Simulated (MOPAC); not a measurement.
# TiCl4 (titanium tetrachloride): a chain of runs

Wanted: energy and gradient (PM7), then energy and gradient (PM7), then energy and gradient (PM7), then energy and gradient (PM7), then energy and gradient (PM7), then energy and forces (PM7), then energy and forces (PM7) of TiCl4 (titanium tetrachloride). The setting varied is the surface segments. 

The results are computed with MOPAC 23.2.5.

**What is known from experiment.**

Titanium tetrachloride, TiCl₄: the free molecule in the gas

The values below describe the tetrahedral molecule in the gas phase and are all taken from reference works, so they serve as general benchmarks rather than fine tests of a calculation.

Electron diffraction gives a Ti–Cl bond length of 2.170 Å [7]. Vibrational averaging makes a length measured in this way slightly greater than that at the minimum of the potential energy, by roughly a few thousandths of an ångström.

Vibrational spectroscopy gives all four fundamentals. One compilation puts the symmetric stretch ν₁ (A₁) at 389 cm⁻¹, the doubly degenerate bend ν₂ (E) at 114 cm⁻¹, the antisymmetric stretch ν₃ (F₂) at 498 cm⁻¹ and the triply degenerate bend ν₄ (F₂) at 136 cm⁻¹ [8].

Photoelectron spectroscopy places the lowest ionisation, from chlorine 3p π orbitals, at 11.8 eV, and a second ionisation of the same orbital character at 12.78 eV [3]. Another compilation gives a vertical ionisation energy of 11.78 eV for the t₁ orbital [4], which matches the first of these within rounding. The second band, about 1.0 eV higher, is to be compared with a deeper level and not with the first ionisation energy.

Thermochemical compilations give a standard enthalpy of formation of the gas from the elements of −763.2 kJ/mol [1], and −763.161 kJ/mol at 298 K [2]. These are the same number after rounding, and the agreement need not mean independent measurements. The standard entropy of the gas at 298 K is 354.8 J/(mol K) [6].

For the electric response, the tabulated average dipole polarizability of the ground state is 16.4 × 10⁻²⁴ cm³ [5], equivalent to 16.4 Å³.

Sources

[1] a printed reference work, on standard thermodynamic data of inorganic and organic substances
[2] a printed reference work, on thermochemical data of inorganic substances
[3] a printed reference work, on electronic spectra of transition-metal halide and oxide molecules
[4] a printed reference work, on photoelectron ionization energies of small inorganic molecules
[5] a printed reference work, on average electric dipole polarizabilities of molecules
[6] a printed reference work, on thermochemistry of titanium hydride, halides, oxides, carbide, nitride
[7] a printed reference work, on gas-phase molecular structures of inorganic molecules
[8] a printed reference work, on vibrational frequencies of tetrahedral halogeno compounds

The runs below aren't set against these values.

### Step 1. The system as given

TiCl4: 5 atoms, total charge 0, spin state singlet. SMILES: `[Cl][Ti]([Cl])([Cl])[Cl]`. The coordinates come from a PBE0-D4/def2-TZVP relaxation.

Bond lengths: Cl1–Ti2 2.162 Å, Ti2–Cl3 2.162 Å, Ti2–Cl4 2.162 Å, Ti2–Cl5 2.162 Å. Angles: Cl1–Ti2–Cl3 109.5°, Cl1–Ti2–Cl4 109.5°, Cl1–Ti2–Cl5 109.5°, Cl3–Ti2–Cl4 109.5°, Cl3–Ti2–Cl5 109.5°, Cl4–Ti2–Cl5 109.5°.

### Step 2. Energy and forces at PM7 (COSMO water, surface segments 12) (run 1)

Contents of input.mop:

```
NSPA=12 EPS=78.4 1SCF DISP GRADIENTS PM7 THREADS=1 AUX(PRECISION=6)
job Cl4Ti
[Cl][Ti]([Cl])([Cl])[Cl]
Cl    -1.024380 +1    -0.069130 +1     1.902540 +1
Ti     0.000000 +1     0.000000 +1     0.000000 +1
Cl     1.750310 +1    -1.266570 +1     0.077530 +1
Cl    -1.326110 +1    -0.697940 +1    -1.558240 +1
Cl     0.600180 +1     2.033630 +1    -0.421830 +1
```

Run with:

```sh
mopac input.mop
```

input.out:

```text
MOPAC v23.2.5
PM7 CALCULATION RESULTS
[...]
           Empirical Formula: Cl4 Ti  =     5 atoms
      MOLECULAR POINT GROUP   :   Td
[...]
     SCF FIELD WAS ACHIEVED
[...]
                              SUM =       -163.28756 KCAL/MOL = FINAL HEAT OF FORMATION
          VAN DER WAALS AREA      =        151.69 SQUARE ANGSTROMS
          TOTAL ENERGY            =      -1152.77415 EV
          ELECTRONIC ENERGY       =       -641.12571 EV
          CORE-CORE REPULSION     =       -511.64844 EV
          DIELECTRIC ENERGY       =         -0.04159 EV
          COSMO AREA              =        151.69 SQUARE ANGSTROMS
          COSMO VOLUME            =        149.59 CUBIC ANGSTROMS
          GRADIENT NORM           =         15.33478          =       6.85792 PER ATOM
          IONIZATION POTENTIAL    =         11.349209 EV
          HOMO LUMO ENERGIES (EV) =        -11.349 -2.101
          NO. OF FILLED LEVELS    =         16
[...]
                             CARTESIAN COORDINATES
   1   Cl       -1.024380000    -0.069130000     1.902540000
   2   Ti        0.000000000     0.000000000     0.000000000
   3   Cl        1.750310000    -1.266570000     0.077530000
   4   Cl       -1.326110000    -0.697940000    -1.558240000
   5   Cl        0.600180000     2.033630000    -0.421830000
           Empirical Formula: Cl4 Ti  =     5 atoms
      MOLECULAR POINT GROUP   :   Td
[...]
              NET ATOMIC CHARGES AND DIPOLE CONTRIBUTIONS
  ATOM NO.   TYPE          CHARGE      No. of ELECS.   s-Pop       p-Pop       d-Pop
    1         Cl          -0.076987        7.0770     1.98367     5.09242     0.00089
    2         Ti           0.310005        3.6900     0.67366     0.29038     2.72595
    3         Cl          -0.077485        7.0775     1.98368     5.09291     0.00089
    4         Cl          -0.077860        7.0779     1.98368     5.09329     0.00089
    5         Cl          -0.077673        7.0777     1.98367     5.09311     0.00089
 DIPOLE           X         Y         Z       TOTAL
 POINT-CHG.    -0.001    -0.001     0.008     0.008
 HYBRID         0.001     0.001    -0.001     0.002
 SUM            0.000     0.000     0.006     0.007
[...]
 * JOB ENDED NORMALLY *
[...]
```

Run time: 0.06 s. Hardware: 1 thread of Arm Neoverse N1, shared host.

### Step 3. Energy and forces at PM7 (COSMO water, surface segments 32) (run 2)

Contents of run.mop:

```
DISP EPS=78.4 1SCF NSPA=32 GRADIENTS PM7 AUX(PRECISION=6) THREADS=1
Cl4Ti
[Cl][Ti]([Cl])([Cl])[Cl]
Cl    -1.024380 +1    -0.069130 +1     1.902540 +1
Ti     0.000000 +1     0.000000 +1     0.000000 +1
Cl     1.750310 +1    -1.266570 +1     0.077530 +1
Cl    -1.326110 +1    -0.697940 +1    -1.558240 +1
Cl     0.600180 +1     2.033630 +1    -0.421830 +1
```

Run with:

```sh
mopac run.mop
```

run.out:

```text
MOPAC v23.2.5
PM7 CALCULATION RESULTS
[...]
           Empirical Formula: Cl4 Ti  =     5 atoms
      MOLECULAR POINT GROUP   :   Td
[...]
     SCF FIELD WAS ACHIEVED
[...]
                              SUM =       -163.15051 KCAL/MOL = FINAL HEAT OF FORMATION
          VAN DER WAALS AREA      =        151.69 SQUARE ANGSTROMS
          TOTAL ENERGY            =      -1152.76821 EV
          ELECTRONIC ENERGY       =       -652.53523 EV
          CORE-CORE REPULSION     =       -500.23297 EV
          DIELECTRIC ENERGY       =         -0.03435 EV
          COSMO AREA              =        151.69 SQUARE ANGSTROMS
          COSMO VOLUME            =        149.59 CUBIC ANGSTROMS
          GRADIENT NORM           =         14.95879          =       6.68978 PER ATOM
          IONIZATION POTENTIAL    =         11.326838 EV
          HOMO LUMO ENERGIES (EV) =        -11.327 -2.089
          NO. OF FILLED LEVELS    =         16
[...]
                             CARTESIAN COORDINATES
   1   Cl       -1.024380000    -0.069130000     1.902540000
   2   Ti        0.000000000     0.000000000     0.000000000
   3   Cl        1.750310000    -1.266570000     0.077530000
   4   Cl       -1.326110000    -0.697940000    -1.558240000
   5   Cl        0.600180000     2.033630000    -0.421830000
           Empirical Formula: Cl4 Ti  =     5 atoms
      MOLECULAR POINT GROUP   :   Td
[...]
              NET ATOMIC CHARGES AND DIPOLE CONTRIBUTIONS
  ATOM NO.   TYPE          CHARGE      No. of ELECS.   s-Pop       p-Pop       d-Pop
    1         Cl          -0.075260        7.0753     1.98367     5.09070     0.00089
    2         Ti           0.299506        3.7005     0.67508     0.29020     2.73522
    3         Cl          -0.074824        7.0748     1.98367     5.09027     0.00089
    4         Cl          -0.074781        7.0748     1.98367     5.09022     0.00089
    5         Cl          -0.074642        7.0746     1.98367     5.09008     0.00089
 DIPOLE           X         Y         Z       TOTAL
 POINT-CHG.     0.002     0.002    -0.005     0.006
 HYBRID        -0.000    -0.000     0.000     0.001
 SUM            0.002     0.002    -0.004     0.005
[...]
 * JOB ENDED NORMALLY *
[...]
```

Wall time 0.06 s (1 thread of Arm Neoverse N1, shared host).

### Step 4. Energy and gradient at PM7 (COSMO water, surface segments 42) (run 3)

Contents of run.mop:

```
PM7 DISP EPS=78.4 1SCF NSPA=42 GRADIENTS AUX(PRECISION=6) THREADS=1
Cl4Ti

Cl -1.024380 1 -0.069130 1 1.902540 1
Ti 0.000000 1 0.000000 1 0.000000 1
Cl 1.750310 1 -1.266570 1 0.077530 1
Cl -1.326110 1 -0.697940 1 -1.558240 1
Cl 0.600180 1 2.033630 1 -0.421830 1
```

Run with:

```sh
mopac run.mop
```

run.out:

```text
MOPAC v23.2.5
PM7 CALCULATION RESULTS
[...]
           Empirical Formula: Cl4 Ti  =     5 atoms
      MOLECULAR POINT GROUP   :   Td
[...]
     SCF FIELD WAS ACHIEVED
[...]
                              SUM =       -163.13632 KCAL/MOL = FINAL HEAT OF FORMATION
          VAN DER WAALS AREA      =        151.69 SQUARE ANGSTROMS
          TOTAL ENERGY            =      -1152.76759 EV
          ELECTRONIC ENERGY       =       -657.14177 EV
          CORE-CORE REPULSION     =       -495.62582 EV
          DIELECTRIC ENERGY       =         -0.03361 EV
          COSMO AREA              =        151.69 SQUARE ANGSTROMS
          COSMO VOLUME            =        149.59 CUBIC ANGSTROMS
          GRADIENT NORM           =         14.93168          =       6.67765 PER ATOM
          IONIZATION POTENTIAL    =         11.326207 EV
          HOMO LUMO ENERGIES (EV) =        -11.326 -2.089
          NO. OF FILLED LEVELS    =         16
[...]
                             CARTESIAN COORDINATES
   1   Cl       -1.024380000    -0.069130000     1.902540000
   2   Ti        0.000000000     0.000000000     0.000000000
   3   Cl        1.750310000    -1.266570000     0.077530000
   4   Cl       -1.326110000    -0.697940000    -1.558240000
   5   Cl        0.600180000     2.033630000    -0.421830000
           Empirical Formula: Cl4 Ti  =     5 atoms
      MOLECULAR POINT GROUP   :   Td
[...]
              NET ATOMIC CHARGES AND DIPOLE CONTRIBUTIONS
  ATOM NO.   TYPE          CHARGE      No. of ELECS.   s-Pop       p-Pop       d-Pop
    1         Cl          -0.074695        7.0747     1.98367     5.09013     0.00089
    2         Ti           0.298430        3.7016     0.67524     0.29018     2.73616
    3         Cl          -0.074716        7.0747     1.98367     5.09015     0.00089
    4         Cl          -0.074591        7.0746     1.98367     5.09003     0.00089
    5         Cl          -0.074426        7.0744     1.98367     5.08987     0.00089
 DIPOLE           X         Y         Z       TOTAL
 POINT-CHG.    -0.000     0.002    -0.001     0.003
 HYBRID         0.000    -0.000     0.000     0.000
 SUM           -0.000     0.002    -0.001     0.002
[...]
 * JOB ENDED NORMALLY *
[...]
```

Wall time 0.06 s (1 thread of Arm Neoverse N1, shared host).

Runs 4 to 6 aren't shown in full; the table further down has their settings and results.

### Step 5. Energy and gradient at PM7 (COSMO water, surface segments 252) (run 7)

Contents of cl4ti.mop:

```
PM7 1SCF SINGLET GRADIENTS EPS=78.4 NSPA=252 DISP AUX(PRECISION=9) THREADS=1


Cl    -1.024380 +1    -0.069130 +1     1.902540 +1
Ti     0.000000 +1     0.000000 +1     0.000000 +1
Cl     1.750310 +1    -1.266570 +1     0.077530 +1
Cl    -1.326110 +1    -0.697940 +1    -1.558240 +1
Cl     0.600180 +1     2.033630 +1    -0.421830 +1
```

Run with:

```sh
mopac cl4ti.mop
```

cl4ti.out:

```text
MOPAC v23.2.5
PM7 CALCULATION RESULTS
[...]
           Empirical Formula: Cl4 Ti  =     5 atoms
      MOLECULAR POINT GROUP   :   Td
[...]
     SCF FIELD WAS ACHIEVED
[...]
                              SUM =       -163.13932 KCAL/MOL = FINAL HEAT OF FORMATION
          VAN DER WAALS AREA      =        151.69 SQUARE ANGSTROMS
          TOTAL ENERGY            =      -1152.76772 EV
          ELECTRONIC ENERGY       =       -657.95698 EV
          CORE-CORE REPULSION     =       -494.81074 EV
          DIELECTRIC ENERGY       =         -0.03372 EV
          COSMO AREA              =        151.69 SQUARE ANGSTROMS
          COSMO VOLUME            =        149.59 CUBIC ANGSTROMS
          GRADIENT NORM           =         14.88975          =       6.65890 PER ATOM
          IONIZATION POTENTIAL    =         11.317751 EV
          HOMO LUMO ENERGIES (EV) =        -11.318 -2.081
          NO. OF FILLED LEVELS    =         16
[...]
                             CARTESIAN COORDINATES
   1   Cl       -1.024380000    -0.069130000     1.902540000
   2   Ti        0.000000000     0.000000000     0.000000000
   3   Cl        1.750310000    -1.266570000     0.077530000
   4   Cl       -1.326110000    -0.697940000    -1.558240000
   5   Cl        0.600180000     2.033630000    -0.421830000
           Empirical Formula: Cl4 Ti  =     5 atoms
      MOLECULAR POINT GROUP   :   Td
[...]
              NET ATOMIC CHARGES AND DIPOLE CONTRIBUTIONS
  ATOM NO.   TYPE          CHARGE      No. of ELECS.   s-Pop       p-Pop       d-Pop
    1         Cl          -0.074552        7.0746     1.98366     5.09000     0.00089
    2         Ti           0.298067        3.7019     0.67527     0.29017     2.73649
    3         Cl          -0.074472        7.0745     1.98366     5.08992     0.00089
    4         Cl          -0.074444        7.0744     1.98366     5.08989     0.00089
    5         Cl          -0.074599        7.0746     1.98366     5.09005     0.00089
 DIPOLE           X         Y         Z       TOTAL
 POINT-CHG.    -0.000    -0.001    -0.001     0.001
 HYBRID        -0.000     0.000    -0.000     0.000
 SUM           -0.000    -0.001    -0.001     0.001
[...]
 * JOB ENDED NORMALLY *
[...]
```

Run time: 0.1 s. Hardware: 1 thread of Arm Neoverse N1, shared host.

### Step 6. All runs side by side

```csv
run,level,surface segments,heat of formation (kcal/mol),dipole moment (D),HOMO energy (eV),LUMO energy (eV),wall time
1,"PM7 (COSMO water, surface segments 12)",12,-163.29,0.01,-11.35,-2.10,0.06 s
2,"PM7 (COSMO water, surface segments 32)",32,-163.15,0.00,-11.33,-2.09,0.06 s
3,"PM7 (COSMO water, surface segments 42)",42,-163.14,0.00,-11.33,-2.09,0.06 s
4,"PM7 (COSMO water, surface segments 92)",92,-163.15,0.00,-11.32,-2.08,0.06 s
5,"PM7 (COSMO water, surface segments 122)",122,-163.15,0.00,-11.32,-2.08,0.06 s
6,"PM7 (COSMO water, surface segments 162)",162,-163.14,0.00,-11.32,-2.08,0.08 s
7,"PM7 (COSMO water, surface segments 252)",252,-163.14,0.00,-11.32,-2.08,0.1 s
```

Convergence of the heat of formation of singlet TiCl4 with the surface segments, against the last point:

```csv
surface segments,from the last (mEh),wall time
12,-0.236,0.06 s
32,-0.018,0.06 s
42,+0.005,0.06 s
92,-0.011,0.06 s
122,-0.013,0.06 s
162,-0.002,0.08 s
252,+0.000,0.1 s
```

Convergence of the HOMO energy of singlet TiCl4 with the surface segments, against the last point:

```csv
surface segments,from the last (eV),wall time
12,-0.0310,0.06 s
32,-0.0090,0.06 s
42,-0.0080,0.06 s
92,-0.0020,0.06 s
122,+0.0000,0.06 s
162,+0.0000,0.08 s
252,+0.0000,0.1 s
```

### Step 7. Outcome

| quantity | value |
| --- | --- |
| run 7, PM7: total energy | -42.36343 Eh |
| run 7, PM7: dipole moment | 0.00 D |
| run 7, PM7: HOMO energy | -11.32 eV |
| run 7, PM7: LUMO energy | -2.08 eV |
| run 7, PM7: HOMO–LUMO gap | 9.24 eV |
| run 7, PM7: dispersion energy | -2.55 kJ/mol |
| run 7, PM7: heat of formation | -163.1 kcal/mol |
| run 7, PM7: largest force on an atom | 0.323 eV/Å |

What this shows: For the heat of formation of singlet TiCl4 to stay within 0.1 mEh of the last point, 32 is the first point of the series from which all later ones do (0.06 s against 0.1 s). For the HOMO energy of singlet TiCl4 to stay within 0.02 eV of the last point, 32 is the first point of the series from which all later ones do (0.06 s against 0.1 s). For the HOMO energy of singlet TiCl4 to stay within 0.005 eV of the last point, 92 is the first point of the series from which all later ones do (0.06 s against 0.1 s). Over the runs the total energy spans 0.007 eV. All runs together took 0.48 s, the longest 0.1 s.
